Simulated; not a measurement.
**triplet SOF2 at 6 levels**

Wanted: a comparison of 6 runs (UB3LYP/aug-cc-pVDZ, UPBE-QIDH/aug-cc-pVDZ, UPBE0/aug-cc-pVDZ, USVWN5/aug-cc-pVDZ, UBCCD(T)/aug-cc-pVDZ, UCCSD(T)/aug-cc-pVDZ) of triplet SOF2. 

The results are computed with an electronic-structure code.

52 further runs of the same task are left out: 52 set aside as unsound or not needed.

**Experimental background.**

Rotational spectroscopy of the gas gives, in the A-reduction, $A = 8614.8$ MHz, $B = 8356.95$ MHz and $C = 4952.94$ MHz, as compiled in a reference work [4]. These constants include vibrational averaging, which usually leaves them a few tenths of a percent below those of the static equilibrium structure. That difference far exceeds the last digits quoted, so a calculation without vibrational corrections should not be judged by them.

The molecule is pyramidal, with sulfur at the apex. Compiled bond lengths are $141.2$ pm for S–O [1] and $1.585 \pm 0.005$ Å for S–F [2]. The F–S–O angle is $106.8^\circ$ [1] and the F–S–F angle $92.8 \pm 1^\circ$ [2]. A rigid molecule built from these four values, with the most abundant isotopes, reproduces the three rotational constants to roughly $0.1\,\%$. This shows that the figures are mutually consistent, but not that they are independent.

The total dipole moment is $1.63$ D, also a compiled value [3]. By symmetry it lies in the mirror plane that contains the S–O bond.

The F 1s binding energy depends most on an outside calibration. Gas-phase photoelectron spectroscopy with Mg K$\alpha$ radiation puts it at $693.6$ eV, on a scale where F 1s of CHF$_3$ lies at $694.4$ eV [5]. Any revision of that reference moves the value equally. A Hartree–Fock orbital energy omits the relaxation around the core hole and so overestimates the binding energy.

Sources

[1] a printed reference work, on bond angles and electron pair repulsion in molecules
[2] a printed reference work, on bond lengths and angles of inorganic molecules
[3] a printed reference work, on dielectric and dipole properties of inorganic substances
[4] a printed reference work, on rotational and centrifugal distortion constants of asymmetric rotors
[5] a printed reference work, on fluorine core-level binding energies from photoelectron spectroscopy

The runs below aren't set against these values.

### 1 Starting point

SOF2 has 4 atoms, charge 0, and is taken as a triplet. SMILES of the parent species: `O=S(F)F`. Geometry: relaxed at PBE0-D4/def2-TZVP. That shape belongs to the parent species and isn't relaxed for this state.

Bond lengths: O1–S2 1.419 Å, S2–F3 1.588 Å, S2–F4 1.588 Å. Angles: O1–S2–F3 106.5°, O1–S2–F4 106.4°, F3–S2–F4 93.0°.

### 2 A single-point energy at UB3LYP/aug-cc-pVDZ (run 1)

input.yaml

```yaml
crystal:
  periodic: [false, false, false]
  atoms:
    - symbol: O
      position_ang: [0.932400, 0.066600, -1.017800]
    - symbol: S
      position_ang: [-0.151300, -0.426200, -0.245700]
    - symbol: F
      position_ang: [-1.124400, 0.804200, 0.000400]
    - symbol: F
      position_ang: [0.343300, -0.444600, 1.263100]
basis:
  gaussian:
    orbitals: aug-cc-pVDZ
magnetization:
  spin_polarized: true
  initial_magnetization: 2
hamiltonian:
  xc: {name: B3LYP}
accuracy: high
output: {orbitals: {seedname: orbitals}}
```

Started as:

```console
$ dft run input.yaml --threads 1 --pin off --max-ram 3480MiB --events-out events.jsonl --progress --plain --runs-dir runs
```

The program printed:

```text
Warning: RAYON_NUM_THREADS=1 ignored (pool sized by the plan → 1); use --threads N
Functional definition: B3LYP
  name "B3LYP"
  parameter a0 = 0.2
  parameter ax = 0.72
  parameter ac = 0.81
  exchange = (1 - a0 - ax)*slater_x + ax*b88_x + a0*exact_x
  correlation = (1 - ac)*vwn_rpa_c + ac*lyp_c
1941 factors; integrals over basis functions are off by at most 3.2e-9 eV
mean field evaluation 1: about -18303.4811 eV, gradient 4.5e1 eV
mean field evaluation 2: about -18272.2267 eV, gradient 9.7e1 eV
mean field evaluation 4: about -18310.1989 eV, gradient 9.0e0 eV
mean field evaluation 8: about -18310.6722 eV, gradient 5.0e-1 eV
mean field evaluation 16: about -18310.6736 eV, gradient 8.9e-4 eV
mean field evaluation 32: about -18310.6736 eV, gradient 6.9e-8 eV
mean field -18310.67363357 eV, -672.9048446135 hartree, gradient 6.9e-8 eV, S^2 2.008623; 4 other end points of the search recorded, 0 dependent functions left out
reference -18310.67366673 eV, -672.9048458318 hartree; 22, 20 occupied and 74, 76 virtual orbitals, 1941 factors
Total energy: -18310.67366673 eV, -672.9048458318 hartree
```

It took 13 s on 1 thread of Intel Xeon Platinum 8488C (Sapphire Rapids), shared host; peak memory 0.43 GiB.

### 3 A single-point energy at UPBE-QIDH/aug-cc-pVDZ (run 2)

Changes to input.yaml since step 2:

```diff
@@ -12,9 +12,6 @@
 basis:
-  gaussian:
-    orbitals: aug-cc-pVDZ
-magnetization:
-  spin_polarized: true
-  initial_magnetization: 2
-hamiltonian:
-  xc: {name: B3LYP}
+  gaussian: {orbitals: aug-cc-pVDZ}
+magnetization: {spin_polarized: true, initial_magnetization: 2}
+hamiltonian: {xc: {name: PBE-QIDH}}
+correlation: {frozen_orbitals: {F: 1, O: 1, S: 5}}
 accuracy: high
```

Started as:

```console
$ dft run input.yaml --threads 1 --pin off --max-ram 3480MiB --events-out events.jsonl --progress --plain --runs-dir runs
```

The program printed:

```text
Warning: RAYON_NUM_THREADS=1 ignored (pool sized by the plan → 1); use --threads N
Functional definition: PBE-QIDH
  name "PBE-QIDH"
  parameter a = 3^(-1/3)
  parameter c = 1/3
  exchange = (1 - a)*pbe_x + a*exact_x
  correlation = (1 - c)*pbe_c + c*(mp2_os + mp2_ss)
1941 factors; integrals over basis functions are off by at most 3.2e-9 eV
mean field evaluation 1: about -18282.0727 eV, gradient 3.4e1 eV
mean field evaluation 2: about -18282.1069 eV, gradient 3.4e1 eV
mean field evaluation 4: about -18286.5310 eV, gradient 4.4e0 eV
mean field evaluation 8: about -18286.6900 eV, gradient 7.1e-1 eV
mean field evaluation 16: about -18286.7267 eV, gradient 1.4e-2 eV
mean field evaluation 32: about -18286.7267 eV, gradient 6.7e-6 eV
mean field -18286.72673186 eV, -672.0248122074 hartree, gradient 8.7e-8 eV, S^2 2.035517; 4 other end points of the search recorded, 0 dependent functions left out
8 core orbitals not correlated: weight in the atoms' cores, before any rotation towards them, 1.000 or more for the frozen orbitals, at most 0.000 for the correlated occupied ones
reference -18286.72673326 eV, -672.0248122586 hartree; 14, 12 occupied and 74, 76 virtual orbitals, 1941 factors
second order -22.64485602 eV of doubles, -0.00000000 eV of singles
Total energy: -18294.27501860 eV, -672.3022066284 hartree
```

Wall time 18 s (1 thread of Intel Xeon Platinum 8488C (Sapphire Rapids), shared host); peak memory 0.43 GiB.

Runs 3 to 5 aren't shown in full; the table further down has their settings and results.

### 4 The energy at UCCSD(T)/aug-cc-pVDZ (run 6)

in.yaml

```yaml
crystal:
  periodic: [false, false, false]
  atoms:
    - {symbol: O, position_ang: [0.932400, 0.066600, -1.017800]}
    - {symbol: S, position_ang: [-0.151300, -0.426200, -0.245700]}
    - {symbol: F, position_ang: [-1.124400, 0.804200, 0.000400]}
    - {symbol: F, position_ang: [0.343300, -0.444600, 1.263100]}
basis:
  gaussian: {orbitals: aug-cc-pVDZ}
correlation: {method: ccsd_t, frozen_orbitals: {F: 1, O: 1, S: 5}}
accuracy: high
magnetization: {spin_polarized: true, initial_magnetization: 2}
scf: {omitted_lower_state_checks: [cluster_reference, increment]}
```

Started as:

```console
$ dft run in.yaml --threads 1 --pin off --max-ram 3480MiB --events-out events.jsonl --progress --plain --runs-dir runs
```

The program printed:

```text
Warning: RAYON_NUM_THREADS=1 ignored (pool sized by the plan → 1); use --threads N
Functional definition: HF
  name "HF"
  exchange = exact_x
  correlation = 0
these checks for a lower state are left out or cut short: cluster_reference, increment
1941 factors; integrals over basis functions are off by at most 3.2e-9 eV
mean field evaluation 1: about -18255.3479 eV, gradient 3.2e1 eV
mean field evaluation 2: about -18255.3964 eV, gradient 3.3e1 eV
mean field evaluation 4: about -18259.8014 eV, gradient 3.7e0 eV
mean field evaluation 8: about -18260.0260 eV, gradient 7.7e-1 eV
mean field evaluation 16: about -18260.1187 eV, gradient 1.4e-4 eV
mean field evaluation 32: about -18259.9095 eV, gradient 1.8e0 eV
mean field evaluation 64: about -18260.1082 eV, gradient 4.6e-1 eV
mean field -18260.11868630 eV, -671.0469845686 hartree, gradient 2.3e-8 eV, S^2 2.057013; 9 other end points of the search recorded, 0 dependent functions left out
8 core orbitals not correlated: weight in the atoms' cores, before any rotation towards them, 1.000 or more for the frozen orbitals, at most 0.000 for the correlated occupied ones
reference -18260.11868630 eV, -671.0469845686 hartree; 14, 12 occupied and 74, 76 virtual orbitals, 1941 factors
second order -19.66298269 eV of doubles, -0.00000000 eV of singles
cycle   1  -19.45449398 eV  change    2.1e-1 eV  update   1.3e-1
cycle   2  -20.06274404 eV  change   -6.1e-1 eV  update   4.7e-2
cycle   3  -20.26333730 eV  change   -2.0e-1 eV  update   3.7e-2
cycle   4  -20.28722777 eV  change   -2.4e-2 eV  update   2.1e-2
cycle   5  -20.29901136 eV  change   -1.2e-2 eV  update   1.5e-2
cycle   6  -20.31608865 eV  change   -1.7e-2 eV  update   7.2e-3
cycle   7  -20.32482632 eV  change   -8.7e-3 eV  update   4.6e-3
cycle   8  -20.32420299 eV  change    6.2e-4 eV  update   2.0e-3
cycle   9  -20.32522062 eV  change   -1.0e-3 eV  update   1.2e-3
cycle  10  -20.32501514 eV  change    2.1e-4 eV  update   5.5e-4
cycle  11  -20.32528456 eV  change   -2.7e-4 eV  update   2.9e-4
cycle  12  -20.32555785 eV  change   -2.7e-4 eV  update   1.2e-4
cycle  13  -20.32550154 eV  change    5.6e-5 eV  update   6.0e-5
cycle  14  -20.32549752 eV  change    4.0e-6 eV  update   2.4e-5
cycle  15  -20.32548031 eV  change    1.7e-5 eV  update   1.3e-5
cycle  16  -20.32547557 eV  change    4.7e-6 eV  update   4.6e-6
cycle  17  -20.32547749 eV  change   -1.9e-6 eV  update   2.8e-6
cycle  18  -20.32547811 eV  change   -6.2e-7 eV  update   1.1e-6
cycle  19  -20.32547850 eV  change   -3.9e-7 eV  update   5.7e-7
cycle  20  -20.32547869 eV  change   -2.0e-7 eV  update   3.4e-7
cycle  21  -20.32547887 eV  change   -1.8e-7 eV  update   1.7e-7
cycle  22  -20.32547898 eV  change   -1.1e-7 eV  update   1.2e-7
cycle  23  -20.32547908 eV  change   -1.0e-7 eV  update   1.0e-7
cycle  24  -20.32547906 eV  change    1.5e-8 eV  update   8.8e-8
cycle  25  -20.32547907 eV  change   -9.9e-9 eV  update   7.6e-8
cycle  26  -20.32547906 eV  change    1.2e-8 eV  update   6.2e-8
cycle  27  -20.32547965 eV  change   -5.9e-7 eV  update   1.2e-7
cycle  28  -20.32547965 eV  change   -5.5e-9 eV  update   5.1e-8
cycle  29  -20.32547971 eV  change   -5.5e-8 eV  update   3.3e-8
cycle  30  -20.32547971 eV  change   8.1e-10 eV  update   2.2e-8
cycle  31  -20.32547971 eV  change    2.0e-9 eV  update   1.2e-8
cycle  32  -20.32547970 eV  change    7.3e-9 eV  update   6.4e-9
cycle  33  -20.32547970 eV  change    1.4e-9 eV  update   2.9e-9
perturbative correction -0.67392875 eV, -0.0247664249 hartree
Total energy: -18281.11809475 eV, -671.8186985952 hartree
Checks for a lower state left out: cluster_reference, increment
```

Run time: 2 min. Hardware: 1 thread of Intel Xeon Platinum 8488C (Sapphire Rapids), shared host; peak memory 1.3 GiB.

### 5 All runs side by side

```csv
run,level,frozen core orbitals,energy (Eh),HOMO energy (eV),⟨S²⟩,wall time
1,UB3LYP/aug-cc-pVDZ,–,-672.904846,-4.02,2.009,13 s
2,UPBE-QIDH/aug-cc-pVDZ,8,-672.302207,-6.44,2.036,18 s
3,UPBE0/aug-cc-pVDZ,–,-672.493342,-4.27,2.010,12 s
4,USVWN5/aug-cc-pVDZ,–,-669.760527,-2.97,2.002,5.7 s
5,UBCCD(T)/aug-cc-pVDZ,8,-671.819548,–,2.057,2.7 min
6,UCCSD(T)/aug-cc-pVDZ,8,-671.818699,–,2.057,2 min
```

### 6 Outcome

| quantity | value |
| --- | --- |
| run 6: total energy | -671.81870 Eh |
| run 6: correlation energy (8 core orbitals frozen) | -771.7 mEh |
| run 6: (T) correction | -24.77 mEh |
| run 6: ⟨S²⟩ of the reference determinant | 2.057 |
| run 6: T1 diagnostic | 0.038 |

In words: Totals of different functionals can't be ranked against each other. All runs together took 5.5 min, the longest 2.7 min.
